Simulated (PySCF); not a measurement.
# QCISD(T)/STO-6G run of PF3 (SMILES FP(F)F)

What is the energy change on altering one bond length of PF3 at QCISD(T)/STO-6G? The job is set up through a Python script.

Program for the calculation: PySCF 2.14.0.

32 further runs of the same task are left out: 15 that didn't finish, 17 set aside as unsound or not needed.

**What is known from experiment.**

These values describe the free PF₃ molecule in the gas phase, a pyramidal symmetric top, and all come from reference works. The rotational constant for the axes perpendicular to the symmetry axis (A = B) is 7819.9 MHz, compiled from rotational spectroscopy [5]. Another compilation gives 0.260847 cm⁻¹ [4], which on conversion agrees to about 0.1 MHz.

All four fundamentals appear in two compilations each. The symmetric stretch ν₁ (A₁) is put at 893.2 cm⁻¹ [2] and 892 cm⁻¹ [3], and the symmetric bend ν₂ (A₁) at 486.5 cm⁻¹ [2] and 487 cm⁻¹ [3]. The degenerate stretch ν₃ (E) is put at 858.4 cm⁻¹ [2] and 860 cm⁻¹ [1], and the degenerate bend ν₄ (E) at 345.6 cm⁻¹ [2] and 344 cm⁻¹ [1]. Within each pair the difference is below 2 cm⁻¹. Because these are observed fundamentals, harmonic wavenumbers calculated for the static molecule should lie higher, by roughly 10 cm⁻¹ for the stretches.

The dipole moment is given as 1.03 D [9] and 1.0 D [7]. For the geometry, one work gives a P–F length of 157 pm and an F–P–F angle of 97.7° [6]. Another gives a length of 1.56 Å, from gas electron diffraction or microwave work [8].

The first ionisation energy is 12.30 eV [13]. This matches the vertical energy usually reported for PF₃; the adiabatic energy is lower. The electron affinity is given as −1 eV [13], the negative sign meaning that the anion lies above the neutral molecule and a free electron.

The enthalpy of formation is less settled. The standard value for the gas is given as −958.4 kJ/mol [10], whereas other compilations have about −919 kJ/mol. A value of −944.8 kJ/mol, derived from the reaction of CaF₂ with PCl₃ [12], is 13.6 kJ/mol less negative than the first. An older value for the ideal gas, formed from the elements at 0 K, is −224.0 ± 0.9 kcal/mol [11]. Any comparison must use the same reference form of phosphorus, since red phosphorus lies below white by roughly 18 kJ/mol per mole of atoms.

Three geometric values are doubtful. A P–F length of 1.54 Å [7] is an old value and is short against the usual 1.57 Å. The accompanying F–P–F angle of 104° [7] is also old and is clearly too wide, the usual angle being about 97.8°. An angle of 96.9°, from gas electron diffraction or microwave work [8], is much closer but still slightly low, and later gas-phase work favours the larger angle.

Sources

[1] a printed reference work, on vibrational frequencies and rotational constants of small molecules
[2] a printed reference work, on vibrational frequencies of pyramidal inorganic molecules and ions
[3] a printed reference work, on rotational constants, vibrational frequencies and rotation barriers of molecules
[4] a printed reference work, on rotational constants and geometries of four-atomic molecules
[5] a printed reference work, on rotational energy levels of symmetric rotor molecules
[6] a printed reference work, on bonding and geometry of period 3 fluorides
[7] a printed reference work, on dipole moments and bond data of small molecules
[8] a printed reference work, on shapes of AB3 molecules and bond angles
[9] a printed reference work, on dielectric and dipole properties of inorganic substances
[10] a printed reference work, on standard thermodynamic properties of inorganic substances
[11] a printed reference work, on enthalpies of formation of small gas molecules
[12] a printed reference work, on thermochemistry and electrode potentials of phosphorus compounds
[13] a printed reference work, on absolute electronegativity and hardness of atoms and ligands

This is context; the session makes no direct comparison.

## Step 1: The structure to begin with

The species is PF3 (4 atoms), meant as a singlet with charge 0. SMILES: `FP(F)F`. The coordinates come from a GFN2-xTB relaxation.

Bond lengths: P1–F2 1.597 Å, P1–F3 1.598 Å, P1–F4 1.598 Å. Angles: F2–P1–F3 94.0°, F2–P1–F4 93.9°, F3–P1–F4 94.0°.

## Step 2: A single-point energy at QCISD(T)/STO-6G

run.py

```python
from pyscf import gto, cc

mol = gto.Mole()
mol.atom = [
    ('P', (-0.004630, 0.005090, 0.642290)),
    ('F', (1.349610, -0.029560, -0.203150)),
    ('F', (-0.648490, 1.180250, -0.228190)),
    ('F', (-0.696500, -1.155780, -0.210950)),
]
mol.verbose = 4
mol.spin = 0
mol.basis = 'sto-6g'
mol.max_memory = 1860
mol.build()

mf = mol.RHF()
mf.conv_tol = 1e-10
mf.kernel()
if not mf.converged:
    mf = mf.newton().run(mf.mo_coeff, mf.mo_occ)

mycc = cc.QCISD(mf, frozen=8)
mycc.kernel()
e_t = mycc.qcisd_t()
e_final = mycc.e_tot + e_t
print(f'total energy: {e_final:.8f} hartree')
```

On the command line:

```sh
$ OMP_NUM_THREADS=1 python run.py
```

Log:

```text
PySCF version 2.14.0

[INPUT] num. atoms = 4
[INPUT] num. electrons = 42
[INPUT] charge = 0
[INPUT] spin (= nelec alpha-beta = 2S) = 0
[INPUT] symmetry False subgroup None
[INPUT] Mole.unit = angstrom
[INPUT] Symbol           X                Y                Z      unit          X                Y                Z       unit  Magmom
[INPUT]  1 P     -0.004630000000   0.005090000000   0.642290000000 AA   -0.008749431957   0.009618705974   1.213752192547 Bohr   0.0
[INPUT]  2 F      1.349610000000  -0.029560000000  -0.203150000000 AA    2.550393274974  -0.055860304242  -0.383897862205 Bohr   0.0
[INPUT]  3 F     -0.648490000000   1.180250000000  -0.228190000000 AA   -1.225468494519   2.230349258518  -0.431216604365 Bohr   0.0
[INPUT]  4 F     -0.696500000000  -1.155780000000  -0.210950000000 AA   -1.316194245760  -2.184107660250  -0.398637725977 Bohr   0.0

nuclear repulsion = 189.190298308544
number of shells = 14
number of NR pGTOs = 144
number of NR cGTOs = 24
basis = sto-6g
ecp = {}

******** <class 'pyscf.scf.hf.RHF'> ********
method = RHF
initial guess = minao
damping factor = 0
level_shift factor = 0
DIIS = <class 'pyscf.scf.diis.CDIIS'>
diis_start_cycle = 1
diis_space = 8
diis_damp = 0
SCF conv_tol = 1e-10
SCF conv_tol_grad = None
SCF max_cycles = 50
direct_scf = True
direct_scf_tol = 1e-13
Set gradient conv threshold to 1e-05
Initial guess from minao.
init E= -636.550629112669
  HOMO = -0.351766434315176  LUMO = 0.177485213684348  gap/eV = 14.40167
cycle= 1 E= -636.289229640654  delta_E= 0.261  |g|= 0.515  |ddm|= 2.62
  HOMO = -0.323774029328267  LUMO = 0.331468822726022  gap/eV = 17.83007
cycle= 2 E= -636.42178441009  delta_E= -0.133  |g|= 0.112  |ddm|= 1.08
  HOMO = -0.329415056635978  LUMO = 0.385299440716621  gap/eV = 19.44837
cycle= 3 E= -636.427698661645  delta_E= -0.00591  |g|= 0.0344  |ddm|= 0.181
  HOMO = -0.32896137793906  LUMO = 0.393511435133955  gap/eV = 19.65949
cycle= 4 E= -636.428831615474  delta_E= -0.00113  |g|= 0.0037  |ddm|= 0.13
  HOMO = -0.32825375657787  LUMO = 0.39306931846002  gap/eV = 19.62820
cycle= 5 E= -636.428843451679  delta_E= -1.18e-05  |g|= 0.00054  |ddm|= 0.0119
  HOMO = -0.328378698375089  LUMO = 0.393182891695956  gap/eV = 19.63469
cycle= 6 E= -636.42884366963  delta_E= -2.18e-07  |g|= 9.15e-05  |ddm|= 0.00154
  HOMO = -0.328350779233624  LUMO = 0.393161359976373  gap/eV = 19.63335
cycle= 7 E= -636.42884367651  delta_E= -6.88e-09  |g|= 1.95e-05  |ddm|= 0.000318
  HOMO = -0.328357521998211  LUMO = 0.393167005835244  gap/eV = 19.63368
cycle= 8 E= -636.42884367685  delta_E= -3.4e-10  |g|= 4.91e-06  |ddm|= 6.3e-05
  HOMO = -0.328358006654999  LUMO = 0.39316594625734  gap/eV = 19.63367
cycle= 9 E= -636.428843676874  delta_E= -2.46e-11  |g|= 2.42e-07  |ddm|= 1.9e-05
  HOMO = -0.328358001845688  LUMO = 0.393165939891763  gap/eV = 19.63367
Extra cycle  E= -636.428843676875  delta_E= -1.14e-12  |g|= 7.61e-08  |ddm|= 4.69e-07
converged SCF energy = -636.428843676875

******** <class 'pyscf.cc.qcisd.QCISD'> ********
QCISD nocc = 13, nmo = 16
frozen orbitals 8
max_cycle = 50
direct = 0
conv_tol = 1e-07
conv_tol_normt = 1e-05
diis_space = 6
diis_start_cycle = 0
diis_start_energy_diff = 1e+09
Init t2, MP2 energy = -636.506513861657  E_corr(MP2) -0.0776701847814214
Init E_corr(QCISD) = -0.0776701847814239
cycle = 1  E_corr(QCISD) = -0.0885738099259678  dE = -0.0109036251  norm(t1,t2) = 0.0544225
cycle = 2  E_corr(QCISD) = -0.0959033348993147  dE = -0.00732952497  norm(t1,t2) = 0.0193805
cycle = 3  E_corr(QCISD) = -0.0974149128064635  dE = -0.00151157791  norm(t1,t2) = 0.00946963
cycle = 4  E_corr(QCISD) = -0.0990493058857289  dE = -0.00163439308  norm(t1,t2) = 0.00388753
cycle = 5  E_corr(QCISD) = -0.0989872448776313  dE = 6.20610081e-05  norm(t1,t2) = 0.000956819
cycle = 6  E_corr(QCISD) = -0.0989906064088975  dE = -3.36153127e-06  norm(t1,t2) = 0.000227883
cycle = 7  E_corr(QCISD) = -0.0989912361350132  dE = -6.29726116e-07  norm(t1,t2) = 8.97157e-05
cycle = 8  E_corr(QCISD) = -0.0989903403141582  dE = 8.95820855e-07  norm(t1,t2) = 2.40732e-05
cycle = 9  E_corr(QCISD) = -0.0989901169906808  dE = 2.23323477e-07  norm(t1,t2) = 1.00595e-05
cycle = 10  E_corr(QCISD) = -0.098990207284608  dE = -9.02939272e-08  norm(t1,t2) = 2.14244e-06
QCISD converged
E(QCISD) = -636.52783388416  E_corr = -0.09899020728460801
QCISD(T) correction = -0.0044593976957997
total energy: -636.53229328 hartree
```

It took 0.93 s on 1 thread of Arm Neoverse V2, shared host; peak memory 0.12 GiB.

## Step 3: The distorted shape

job.py

```python
from pyscf import gto, scf, cc

system = gto.M(
    atom='''
P        0.825617       1.398138       1.666181
F        2.179857       1.363488       0.820741
F        0.181757       2.573298       0.795701
F       -0.696500      -1.155780      -0.210950
''',
    max_memory=1860,
    charge=0,
    verbose=4,
    basis='sto-6g',
)

mf = scf.RHF(system)
mf.conv_tol = 1e-10
mf.kernel()
if not mf.converged:
    mf = mf.newton().run(mf.mo_coeff, mf.mo_occ)

mycc = cc.QCISD(mf, frozen=8)
mycc.kernel()
e_t = mycc.qcisd_t()
energy = mycc.e_tot + e_t
print('E(%s) = %.9f' % ('QCISD(T)', energy))
```

On the command line:

```sh
$ OMP_NUM_THREADS=1 python job.py
```

Log:

```text
PySCF version 2.14.0

[INPUT] num. atoms = 4
[INPUT] num. electrons = 42
[INPUT] charge = 0
[INPUT] spin (= nelec alpha-beta = 2S) = 0
[INPUT] symmetry False subgroup None
[INPUT] Mole.unit = angstrom
[INPUT] Symbol           X                Y                Z      unit          X                Y                Z       unit  Magmom
[INPUT]  1 P      0.825617000000   1.398138000000   1.666181000000 AA    1.560190013785   2.642097904347   3.148625763954 Bohr   0.0
[INPUT]  2 F      2.179857000000   1.363488000000   0.820741000000 AA    4.119332720716   2.576618894131   1.550975709202 Bohr   0.0
[INPUT]  3 F      0.181757000000   2.573298000000   0.795701000000 AA    0.343470951223   4.862828456891   1.503656967043 Bohr   0.0
[INPUT]  4 F     -0.696500000000  -1.155780000000  -0.210950000000 AA   -1.316194245760  -2.184107660250  -0.398637725977 Bohr   0.0

nuclear repulsion = 149.756380166841
number of shells = 14
number of NR pGTOs = 144
number of NR cGTOs = 24
basis = sto-6g
ecp = {}

******** <class 'pyscf.scf.hf.RHF'> ********
method = RHF
initial guess = minao
damping factor = 0
level_shift factor = 0
DIIS = <class 'pyscf.scf.diis.CDIIS'>
diis_start_cycle = 1
diis_space = 8
diis_damp = 0
SCF conv_tol = 1e-10
SCF conv_tol_grad = None
SCF max_cycles = 50
direct_scf = True
direct_scf_tol = 1e-13
Set gradient conv threshold to 1e-05
[... 1 set-up line as earlier in the session ...]
init E= -635.758031997418
  HOMO = -0.434975649438394  LUMO = -0.0860463706937944  gap/eV = 9.49485
cycle= 1 E= -635.778779063223  delta_E= -0.0207  |g|= 0.515  |ddm|= 2.45
  HOMO = 0.18962322586389  LUMO = 0.192361591361686  gap/eV = 0.07451
cycle= 2 E= -630.858395026502  delta_E= 4.92  |g|= 0.448  |ddm|= 5.28
  HOMO = -0.061633532059896  LUMO = 0.27654271036295  gap/eV = 9.20224
cycle= 3 E= -635.896968022283  delta_E= -5.04  |g|= 0.197  |ddm|= 5.25
  HOMO = -0.241954664426602  LUMO = 0.0601187572904525  gap/eV = 8.21984
cycle= 4 E= -635.911491088717  delta_E= -0.0145  |g|= 0.101  |ddm|= 0.221

WARN: HOMO 0.13259150257219 == LUMO 0.132636562926192

cycle= 5 E= -635.611482711508  delta_E=  0.3  |g|= 0.216  |ddm|= 3.24
  HOMO = 0.0336462620856927  LUMO = 0.119253162440829  gap/eV = 2.32948
cycle= 6 E= -635.615745539876  delta_E= -0.00426  |g|= 0.183  |ddm|= 0.0699
  HOMO = -0.0433206431297466  LUMO = 0.0649501535998454  gap/eV = 2.94620
cycle= 7 E= -635.618228275723  delta_E= -0.00248  |g|= 0.165  |ddm|= 0.0389
  HOMO = -0.148420237143966  LUMO = 0.00992217555710478  gap/eV = 4.30872
cycle= 8 E= -635.912828759432  delta_E= -0.295  |g|= 0.104  |ddm|= 3.24
  HOMO = -0.129119388651756  LUMO = 0.00159942464238094  gap/eV = 3.55704
cycle= 9 E= -635.913309415422  delta_E= -0.000481  |g|= 0.104  |ddm|= 0.034
  HOMO = -0.145749123368435  LUMO = 0.00580606481979806  gap/eV = 4.12403
cycle= 10 E= -635.912920573977  delta_E= 0.000389  |g|= 0.106  |ddm|= 0.0104
  HOMO = -0.0308693569741059  LUMO = -0.0097349400611938  gap/eV = 0.57510
[... cycles 11 to 40 left out ...]
cycle= 41 E= -636.082729508158  delta_E= -0.0927  |g|= 0.056  |ddm|= 1.27
  HOMO = -0.123096314513308  LUMO = 0.0367788058705234  gap/eV = 4.35042
cycle= 42 E= -636.086231351194  delta_E= -0.0035  |g|= 0.00756  |ddm|= 0.214
  HOMO = -0.127411840305458  LUMO = 0.0377091904251869  gap/eV = 4.49317
cycle= 43 E= -636.086502571134  delta_E= -0.000271  |g|= 0.0127  |ddm|= 0.0845
  HOMO = -0.119371727818164  LUMO = 0.0538126247890901  gap/eV = 4.71259
cycle= 44 E= -636.083355320862  delta_E= 0.00315  |g|= 0.0805  |ddm|= 0.63
  HOMO = -0.131539162696164  LUMO = 0.0367801530178268  gap/eV = 4.58020
cycle= 45 E= -636.087933128547  delta_E= -0.00458  |g|= 0.0249  |ddm|= 0.305
  HOMO = -0.102919096017782  LUMO = 0.08489363387322  gap/eV = 5.11064
cycle= 46 E= -636.040338323786  delta_E= 0.0476  |g|= 0.242  |ddm|= 0.988
  HOMO = -0.107105827972279  LUMO = 0.0753217949815277  gap/eV = 4.96411
cycle= 47 E= -636.057565906348  delta_E= -0.0172  |g|= 0.197  |ddm|= 0.134
  HOMO = -0.112007867969472  LUMO = 0.0681926183312642  gap/eV = 4.90350
cycle= 48 E= -636.069933310194  delta_E= -0.0124  |g|= 0.155  |ddm|= 0.118
  HOMO = -0.111140273787603  LUMO = 0.0681033484656013  gap/eV = 4.87747
cycle= 49 E= -636.068974169689  delta_E= 0.000959  |g|= 0.159  |ddm|= 0.0387
  HOMO = -0.111353895031949  LUMO = 0.0683823079088003  gap/eV = 4.89087
cycle= 50 E= -636.068884184392  delta_E= 9e-05  |g|= 0.16  |ddm|= 0.00612
SCF not converged.
SCF energy = -636.068884184392

******** <class 'pyscf.soscf.newton_ah.SecondOrderRHF'> ********
method = SecondOrderRHF
initial guess = minao
damping factor = 0
level_shift factor = 0
DIIS = <class 'pyscf.scf.diis.CDIIS'>
diis_start_cycle = 1
diis_space = 8
diis_damp = 0
SCF conv_tol = 1e-10
SCF conv_tol_grad = None
SCF max_cycles = 50
direct_scf = True
direct_scf_tol = 1e-13
******** <class 'pyscf.scf.hf.RHF'> Newton solver flags ********
SCF tol = 1e-10
conv_tol_grad = None
max. SCF cycles = 50
direct_scf = True
direct_scf_tol = 1e-13
max_cycle_inner = 12
max_stepsize = 0.05
ah_start_tol = 1e+09
ah_level_shift = 0
ah_conv_tol = 1e-12
ah_lindep = 1e-14
ah_start_cycle = 1
ah_max_cycle = 40
ah_grad_trust_region = 2.5
kf_interval = 4
kf_trust_region = 5
canonicalization = True
Set conv_tol_grad to 1e-05
  HOMO = -0.192735531690205  LUMO = 0.0345122606547808  gap/eV = 6.18373
Initial guess E= -636.068884184392  |g|= 0.159556
macro= 0  E= -636.089808866311  delta_E= -0.0209247  |g|= 0.00143979  4 KF 13 JK
macro= 1  E= -636.089856250368  delta_E= -4.73841e-05  |g|= 0.00155491  2 KF 9 JK
macro= 2  E= -636.089859726416  delta_E= -3.47605e-06  |g|= 5.22987e-05  2 KF 7 JK
macro= 3  E= -636.089859726416  delta_E= 6.82121e-13  |g|= 2.03617e-06  1 KF 2 JK
Canonicalize SCF orbitals
macro X = 4  E=-636.089859726416  |g|= 2.03617e-06  total 10 KF 36 JK
converged SCF energy = -636.089859726416

******** <class 'pyscf.cc.qcisd.QCISD'> ********
QCISD nocc = 13, nmo = 16
frozen orbitals 8
max_cycle = 50
direct = 0
conv_tol = 1e-07
conv_tol_normt = 1e-05
diis_space = 6
diis_start_cycle = 0
diis_start_energy_diff = 1e+09
Init t2, MP2 energy = -636.387070829411  E_corr(MP2) -0.297211102995135
Init E_corr(QCISD) = -0.297211102996774
cycle = 1  E_corr(QCISD) = -0.272715713483819  dE = 0.0244953895  norm(t1,t2) = 0.604699
cycle = 2  E_corr(QCISD) = -0.434145921059954  dE = -0.161430208  norm(t1,t2) = 1.34741
cycle = 3  E_corr(QCISD) = -0.32581147139318  dE = 0.10833445  norm(t1,t2) = 3.85388
cycle = 4  E_corr(QCISD) = -0.321165814575574  dE = 0.00464565682  norm(t1,t2) = 0.238491
cycle = 5  E_corr(QCISD) = -0.323760857817121  dE = -0.00259504324  norm(t1,t2) = 0.13702
cycle = 6  E_corr(QCISD) = -0.324198234716279  dE = -0.000437376899  norm(t1,t2) = 0.013106
cycle = 7  E_corr(QCISD) = -0.324374542456693  dE = -0.00017630774  norm(t1,t2) = 0.0103654
cycle = 8  E_corr(QCISD) = -0.324395336838014  dE = -2.07943813e-05  norm(t1,t2) = 0.00751457
cycle = 9  E_corr(QCISD) = -0.324461149651678  dE = -6.58128137e-05  norm(t1,t2) = 0.00135699
cycle = 10  E_corr(QCISD) = -0.324478575872484  dE = -1.74262208e-05  norm(t1,t2) = 0.00028184
cycle = 11  E_corr(QCISD) = -0.324466099782045  dE = 1.24760904e-05  norm(t1,t2) = 0.000147217
cycle = 12  E_corr(QCISD) = -0.324466068433371  dE = 3.13486739e-08  norm(t1,t2) = 0.000116619
cycle = 13  E_corr(QCISD) = -0.32446510913468  dE = 9.59298691e-07  norm(t1,t2) = 0.000106601
cycle = 14  E_corr(QCISD) = -0.324463532785174  dE = 1.57634951e-06  norm(t1,t2) = 0.000103393
cycle = 15  E_corr(QCISD) = -0.324463502874097  dE = 2.99110764e-08  norm(t1,t2) = 0.000102731
cycle = 16  E_corr(QCISD) = -0.324463278928662  dE = 2.23945435e-07  norm(t1,t2) = 0.000102088
cycle = 17  E_corr(QCISD) = -0.324463278528465  dE = 4.00196543e-10  norm(t1,t2) = 0.000101633
cycle = 18  E_corr(QCISD) = -0.324463788044806  dE = -5.09516341e-07  norm(t1,t2) = 0.00010148
cycle = 19  E_corr(QCISD) = -0.324464351022843  dE = -5.62978037e-07  norm(t1,t2) = 9.93667e-05
cycle = 20  E_corr(QCISD) = -0.324464993555611  dE = -6.42532767e-07  norm(t1,t2) = 9.63133e-05
cycle = 21  E_corr(QCISD) = -0.324465017912576  dE = -2.43569655e-08  norm(t1,t2) = 9.22466e-05
cycle = 22  E_corr(QCISD) = -0.324468768069765  dE = -3.75015719e-06  norm(t1,t2) = 7.92924e-05
cycle = 23  E_corr(QCISD) = -0.324466426647929  dE = 2.34142184e-06  norm(t1,t2) = 5.55077e-05
cycle = 24  E_corr(QCISD) = -0.324468441582079  dE = -2.01493415e-06  norm(t1,t2) = 3.08464e-05
cycle = 25  E_corr(QCISD) = -0.32446711253984  dE = 1.32904224e-06  norm(t1,t2) = 4.59867e-05
cycle = 26  E_corr(QCISD) = -0.32446698955962  dE = 1.2298022e-07  norm(t1,t2) = 1.43197e-05
cycle = 27  E_corr(QCISD) = -0.32446629962398  dE = 6.8993564e-07  norm(t1,t2) = 6.91019e-06
cycle = 28  E_corr(QCISD) = -0.324466659373055  dE = -3.59749075e-07  norm(t1,t2) = 4.44839e-06
cycle = 29  E_corr(QCISD) = -0.324466676838561  dE = -1.74655053e-08  norm(t1,t2) = 3.36709e-06
QCISD converged
E(QCISD) = -636.4143264032541  E_corr = -0.3244666768385606
QCISD(T) correction = -0.0218556890572528
E(QCISD(T)) = -636.436182092
```

Run time: 1.1 s. Hardware: 1 thread of Arm Neoverse V2, shared host; peak memory 0.12 GiB.

## Step 4: What came out

At QCISD(T)/STO-6G, 8 core orbitals frozen:

| quantity | value |
| --- | --- |
| first shape: total energy | -636.53229 Eh |
| first shape: dipole moment (Hartree–Fock density) | 1.76 D |
| first shape: HOMO energy (Hartree–Fock orbitals) | -8.94 eV |
| first shape: LUMO energy (Hartree–Fock orbitals) | 10.70 eV |
| first shape: HOMO–LUMO gap (Hartree–Fock orbitals) | 19.63 eV |
| first shape: correlation energy (8 core orbitals frozen) | -103.4 mEh |
| first shape: (T) correction | -4.46 mEh |
| first shape: T1 diagnostic | 0.012 |
| distorted shape: total energy | -636.43618 Eh |
| distorted shape: dipole moment (Hartree–Fock density) | 3.95 D |
| distorted shape: HOMO energy (Hartree–Fock orbitals) | -3.50 eV |
| distorted shape: LUMO energy (Hartree–Fock orbitals) | 1.10 eV |
| distorted shape: HOMO–LUMO gap (Hartree–Fock orbitals) | 4.60 eV |
| distorted shape: correlation energy (8 core orbitals frozen) | -346.3 mEh |
| distorted shape: (T) correction | -21.86 mEh |
| distorted shape: T1 diagnostic | 0.045 |
| energy change with the P1–F4 bond stretched from 1.598 to 3.516 Å | 2.615 eV |

One bond (distorted shape) is far stretched, which a spin-restricted single reference describes badly; perturbation theory on it can break down and give far too much correlation. With the P1–F4 bond stretched from 1.598 to 3.516 Å the energy rises by 2.62 eV (60 kcal/mol). The first shape isn't relaxed at this level, so the change isn't measured from a minimum. A restricted reference can't describe the breaking bond well at this length. The minimal basis adds a large error of its own. Mulliken charges (first shape) of the mean-field density run from -0.32 on F2 to +0.95 on P1. The triples (first shape) make up 4.3 % of the correlation energy. The T1 diagnostic (distorted shape) of 0.045 is above the customary mark for such species, so a single reference may not serve. The triples (distorted shape) make up 6.3 % of the correlation energy.
